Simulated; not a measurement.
Measured values for gaseous C2H3NS, SMILES `CN=C=S`, which the calculations below try to reproduce:

- first ionisation energy: 9.25 ± 0.03 eV (first ionisation potential; a printed reference work)

Isolated molecule at its PBE0-D4/def2-TZVP geometry; functionals in def2-TZVPP (B3LYP with VWN-RPA, HSE06 in its plane-wave form), frozen cores in correlated methods, CBS from the def2 triple- and quadruple-zeta sets.

```xyz
7

C     0.757   -0.566    0.276
N    -0.456    0.138    0.134
C    -1.229    0.868   -0.376
S    -2.318    1.828   -0.993
H     1.371   -0.464   -0.623
H     0.558   -1.625    0.449
H     1.317   -0.180    1.131
```

First ionisation energy. 

| level | vertical value (eV) | minus threshold (eV) |
| --- | --- | --- |
| PBE-D4/def2-TZVPP | 9.15 | -0.10 |
| r2SCAN-D4/def2-TZVPP | 9.17 | -0.08 |
| PBE0-D4/def2-TZVPP | 9.23 | -0.02 |
| B3LYP-D4/def2-TZVPP | 9.25 | 0.00 |
| ωB97X-V/def2-TZVPP | 9.26 | 0.01 |
| ωB97M-V/def2-TZVPP | 9.24 | -0.01 |
| B2PLYP/def2-TZVPP | 9.25 | 0.00 |
| −ε(HOMO), PBE | 5.88 | -3.37 |
| −ε(HOMO), r2SCAN | 6.13 | -3.12 |
| −ε(HOMO), PBE0 | 7.01 | -2.24 |
| −ε(HOMO), B3LYP | 6.77 | -2.48 |
| −ε(HOMO), CAM-B3LYP | 8.23 | -1.02 |
| −ε(HOMO), ωB97M-V | 9.05 | -0.20 |

Computed values are vertical, without zero-point energy or the cation's spin–orbit splitting. The printed value is taken as a threshold, so the last column holds the cation's relaxation energy as well as each level's error.
